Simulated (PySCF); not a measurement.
**SiF2 (SMILES F[Si]F) at CISD/STO-3G**

Aim: the vertical singlet–triplet gap of SiF2 at CISD/STO-3G, from 2 runs. The job is set up through a Python script.

Program for the calculation: PySCF 2.14.0.

21 further runs of the same task are left out: 4 that didn't finish, 17 set aside as unsound or not needed.

**Experimental background.**

The species is the free difluorosilylene molecule, with a singlet ground state, X ¹A₁. All values are taken from reference works.

Geometry offers the most direct comparison. Microwave spectroscopy gives an equilibrium Si–F distance of 1.590 Å and an equilibrium F–Si–F angle of 100.8° [5], which correspond to the minimum of a calculated potential surface. The effective r₀ angle is 101.0° [4]. The rotational constants A₀ = 1.021, B₀ = 0.294 and C₀ = 0.228 cm⁻¹ [4] belong to the ground vibrational level, so constants computed from a static geometry differ from them by vibrational averaging.

For the gas, the symmetric stretch is given as 853 cm⁻¹ and the bend as 344 cm⁻¹ [3]. A second compilation puts the bend at 345 cm⁻¹, listed with matrix data but possibly from gas-phase work, and the symmetric and antisymmetric stretches of the matrix-isolated molecule at 851.5 and 864.6 cm⁻¹ [2]. These are observed fundamentals. Harmonic frequencies should lie above them, by roughly 10 cm⁻¹ for the stretches and less for the bend. The matrix values also contain a shift due to the host, which a calculation on the free molecule leaves out.

The electric dipole moment of the singlet is 1.23 ± 0.02 D [1].

Two excited states have r₀ structures from electronic spectroscopy. The triplet ³B₁ has a bond length of 1.586 Å and an angle of 113.1°, and the singlet ¹B₁ has 1.601 Å and 115.9° [3]. The origin T₀₀ of the triplet lies 26319.478 cm⁻¹ above the ground state [3]. It connects the lowest vibrational levels of the two states, so its counterpart is the adiabatic energy difference corrected for the change in zero-point energy, not the vertical excitation energy. The singlet A ¹B₁ is excited from the ground state at 225 nm in laser-induced fluorescence on fluorine-containing plasmas [6]. That wavelength marks a vibronic transition and is likewise no measure of the vertical energy.

The enthalpy of formation is much less settled. The values for the gas are −638 ± 6 kJ/mol at 298 K [9], −619 ± 17 kJ/mol from tensimetric work [7], −587.85 kJ/mol [8] and −582 kJ/mol from transpiration measurements [7]. The first two agree within their uncertainties. The last two are older values and carry less weight. With 56 kJ/mol between the extremes, the set can expose a gross error in a computed enthalpy but cannot rank good methods.

The first ionisation energy of 11.29 ± 0.1 eV, from retarding-potential-difference electron impact [10], is an old threshold. Later values are lower, near 10.8 eV, and it is a poor target for calculation.

Sources

[1] a printed reference work, on gas-phase electric dipole moments of inorganic molecules
[2] a printed reference work, on vibrational frequencies of triatomic metal halides
[3] a printed reference work, on spectroscopy of triatomic heavy carbene analogs
[4] a printed reference work, on rotational constants and geometry of small molecules
[5] a printed reference work, on gas-phase molecular structures of inorganic molecules
[6] a printed reference work, on laser-induced fluorescence detection of plasma species
[7] a printed reference work, on structures and heats of formation of silylenes
[8] a printed reference work, on thermochemical and exergy tables of inorganic chemicals
[9] a printed reference work, on enthalpies of formation of free radicals
[10] a printed reference work, on ionization and appearance potentials of silicon compounds

This is context; the session makes no direct comparison.

## Step 1: The structure to begin with

SiF2: 3 atoms, total charge 0, spin state singlet. As SMILES, `F[Si]F`. Geometry: relaxed at GFN2-xTB.

Bond lengths: Si1–F2 1.617 Å, Si1–F3 1.616 Å. Angles: F2–Si1–F3 92.6°.

## Step 2: A single-point energy at CISD/STO-3G

The input, calc.py:

```python
from pyscf import gto, ci

molecule = gto.Mole()
molecule.atom = [
    ('Si', (0.004220, -0.007680, -0.744810)),
    ('F', (1.165930, -0.017340, 0.380560)),
    ('F', (-1.170150, 0.025020, 0.364240)),
]
molecule.verbose = 4
molecule.charge = 0
molecule.basis = 'sto-3g'
molecule.max_memory = 1860
molecule.build()

hf = molecule.RHF()
hf.conv_tol = 1e-10
hf.kernel()
if not hf.converged:
    hf = hf.newton().run(hf.mo_coeff, hf.mo_occ)

cisd = ci.CISD(hf, frozen=7)
cisd.kernel()
energy = cisd.e_tot
print(f'total energy: {energy:.8f} hartree')
```

Run with:

```sh
$ OMP_NUM_THREADS=1 python calc.py
```

Output:

```text
PySCF version 2.14.0

[INPUT] num. atoms = 3
[INPUT] num. electrons = 32
[INPUT] charge = 0
[INPUT] spin (= nelec alpha-beta = 2S) = 0
[INPUT] symmetry False subgroup None
[INPUT] Mole.unit = angstrom
[INPUT] Symbol           X                Y                Z      unit          X                Y                Z       unit  Magmom
[INPUT]  1 Si     0.004220000000  -0.007680000000  -0.744810000000 AA    0.007974644246  -0.014513096637  -1.407486914837 Bohr   0.0
[INPUT]  2 F      1.165930000000  -0.017340000000   0.380560000000 AA    2.203288380414  -0.032767851000   0.719154173964 Bohr   0.0
[INPUT]  3 F     -1.170150000000   0.025020000000   0.364240000000 AA   -2.211263024660   0.047280947637   0.688313843612 Bohr   0.0

nuclear repulsion = 100.838229174653
number of shells = 11
number of NR pGTOs = 57
number of NR cGTOs = 19
basis = sto-3g
ecp = {}

******** <class 'pyscf.scf.hf.RHF'> ********
method = RHF
initial guess = minao
damping factor = 0
level_shift factor = 0
DIIS = <class 'pyscf.scf.diis.CDIIS'>
diis_start_cycle = 1
diis_space = 8
diis_damp = 0
SCF conv_tol = 1e-10
SCF conv_tol_grad = None
SCF max_cycles = 50
direct_scf = True
direct_scf_tol = 1e-13
Set gradient conv threshold to 1e-05
Initial guess from minao.
init E= -481.360589527652
  HOMO = -0.297919338721244  LUMO = 0.0675572047863456  gap/eV = 9.94512
cycle= 1 E= -481.579887544836  delta_E= -0.219  |g|= 0.441  |ddm|= 2.07
  HOMO = -0.23899689428323  LUMO = 0.208012733514777  gap/eV = 12.16375
cycle= 2 E= -481.679640667723  delta_E= -0.0998  |g|= 0.128  |ddm|= 1.04
  HOMO = -0.264629930298581  LUMO = 0.243075811645028  gap/eV = 13.81538
cycle= 3 E= -481.686414224808  delta_E= -0.00677  |g|= 0.0231  |ddm|= 0.189
  HOMO = -0.264925066330529  LUMO = 0.246033759860994  gap/eV = 13.90390
cycle= 4 E= -481.68692863448  delta_E= -0.000514  |g|= 0.00532  |ddm|= 0.0822
  HOMO = -0.263943934447394  LUMO = 0.245291420826093  gap/eV = 13.85700
cycle= 5 E= -481.686961092716  delta_E= -3.25e-05  |g|= 0.00134  |ddm|= 0.0193
  HOMO = -0.264038972366191  LUMO = 0.245534791395979  gap/eV = 13.86621
cycle= 6 E= -481.68696270619  delta_E= -1.61e-06  |g|= 0.000189  |ddm|= 0.00402
  HOMO = -0.263971471809663  LUMO = 0.245496084881117  gap/eV = 13.86332
cycle= 7 E= -481.686962746393  delta_E= -4.02e-08  |g|= 2.45e-05  |ddm|= 0.000686
  HOMO = -0.263969518679973  LUMO = 0.245497685720657  gap/eV = 13.86331
cycle= 8 E= -481.686962746873  delta_E= -4.8e-10  |g|= 6.63e-06  |ddm|= 6.63e-05
  HOMO = -0.263969044893837  LUMO = 0.245497796755486  gap/eV = 13.86330
cycle= 9 E= -481.686962746907  delta_E= -3.34e-11  |g|= 2.24e-06  |ddm|= 1.66e-05
  HOMO = -0.263968796380059  LUMO = 0.245497682113758  gap/eV = 13.86329
Extra cycle  E= -481.686962746909  delta_E= -2.73e-12  |g|= 9.5e-07  |ddm|= 4.68e-06
converged SCF energy = -481.686962746909

******** <class 'pyscf.ci.cisd.RCISD'> ********
CISD nocc = 9, nmo = 12
frozen orbitals 7
max_cycle = 50
direct = 0
conv_tol = 1e-09
max_cycle = 50
max_space = 12
lindep = 0
nroots = 1
Init t2, MP2 energy = -0.0701124382239088
RCISD converged
E(RCISD) = -481.7680413858462  E_corr = -0.08107863893695511
total energy: -481.76804139 hartree
```

It took 0.93 s on 1 thread of Arm Neoverse V1, shared host; peak memory 0.12 GiB.

## Step 3: The triplet at the same level

The input, run.py:

```python
from pyscf import gto, scf, ci

mol = gto.M(
    atom=[
    ('Si', (0.004220, -0.007680, -0.744810)),
    ('F', (1.165930, -0.017340, 0.380560)),
    ('F', (-1.170150, 0.025020, 0.364240)),
],
    spin=2,
    basis='sto-3g',
    max_memory=1860,
    verbose=4,
)

calc0 = scf.UHF(mol)
calc0.conv_tol = 1e-10
calc0.kernel()
if not calc0.converged:
    calc0 = calc0.newton().run(calc0.mo_coeff, calc0.mo_occ)

cisd = ci.CISD(calc0, frozen=7)
cisd.kernel()
e_tot = cisd.e_tot
print('E = %.10f Eh' % e_tot)
```

Run with:

```sh
$ OMP_NUM_THREADS=1 python run.py
```

Output:

```text
PySCF version 2.14.0

[INPUT] num. atoms = 3
[INPUT] num. electrons = 32
[INPUT] charge = 0
[INPUT] spin (= nelec alpha-beta = 2S) = 2
[INPUT] symmetry False subgroup None
[INPUT] Mole.unit = angstrom
[INPUT] Symbol           X                Y                Z      unit          X                Y                Z       unit  Magmom
[INPUT]  1 Si     0.004220000000  -0.007680000000  -0.744810000000 AA    0.007974644246  -0.014513096637  -1.407486914837 Bohr   0.0
[INPUT]  2 F      1.165930000000  -0.017340000000   0.380560000000 AA    2.203288380414  -0.032767851000   0.719154173964 Bohr   0.0
[INPUT]  3 F     -1.170150000000   0.025020000000   0.364240000000 AA   -2.211263024660   0.047280947637   0.688313843612 Bohr   0.0

nuclear repulsion = 100.838229174653
number of shells = 11
number of NR pGTOs = 57
number of NR cGTOs = 19
basis = sto-3g
ecp = {}

[... 20 lines left out ...]
WARN: HOMO 0.0675572047863456 >= LUMO -0.297919338721244
[... 50 lines left out ...]
converged SCF energy = -481.574444811997  <S^2> = 2.0084955  2S+1 = 3.0056584
[... 1 line left out ...]
******** <class 'pyscf.ci.ucisd.UCISD'> ********
CISD nocc = (np.int64(10), np.int64(8)), nmo = (12, 12)
frozen orbitals 7
max_cycle = 50
direct = 0
conv_tol = 1e-09
max_cycle = 50
max_space = 12
lindep = 0
nroots = 1
Init t2, MP2 energy = -0.0503932328968406
UCISD converged
E(UCISD) = -481.6402997968501  E_corr = -0.06585498485319168
E = -481.6402997969 Eh
```

Run time: 0.89 s. Hardware: 1 thread of Arm Neoverse V1, shared host; peak memory 0.1 GiB.

## Step 4: Summary of results

At CISD/STO-3G, 7 core orbitals frozen:

| quantity | value |
| --- | --- |
| singlet: total energy | -481.76804 Eh |
| singlet: dipole moment (Hartree–Fock density) | 1.34 D |
| singlet: HOMO energy (Hartree–Fock orbitals) | -7.18 eV |
| singlet: LUMO energy (Hartree–Fock orbitals) | 6.68 eV |
| singlet: HOMO–LUMO gap (Hartree–Fock orbitals) | 13.86 eV |
| singlet: correlation energy (7 core orbitals frozen) | -81.1 mEh |
| triplet: total energy | -481.64030 Eh |
| triplet: dipole moment (Hartree–Fock density) | 2.73 D |
| triplet: HOMO energy (Hartree–Fock orbitals) (highest over α and β) | -4.02 eV |
| triplet: LUMO energy (Hartree–Fock orbitals) (lowest over α and β) | 3.73 eV |
| triplet: correlation energy (7 core orbitals frozen) | -65.9 mEh |
| triplet: ⟨S²⟩ of the reference determinant | 2.008 |
| vertical energy of the triplet above the singlet | 3.476 eV |

What this shows: At this shape the triplet lies 3.48 eV (80 kcal/mol) above the singlet. In a minimal basis such a difference can be off by several eV, whatever the method.
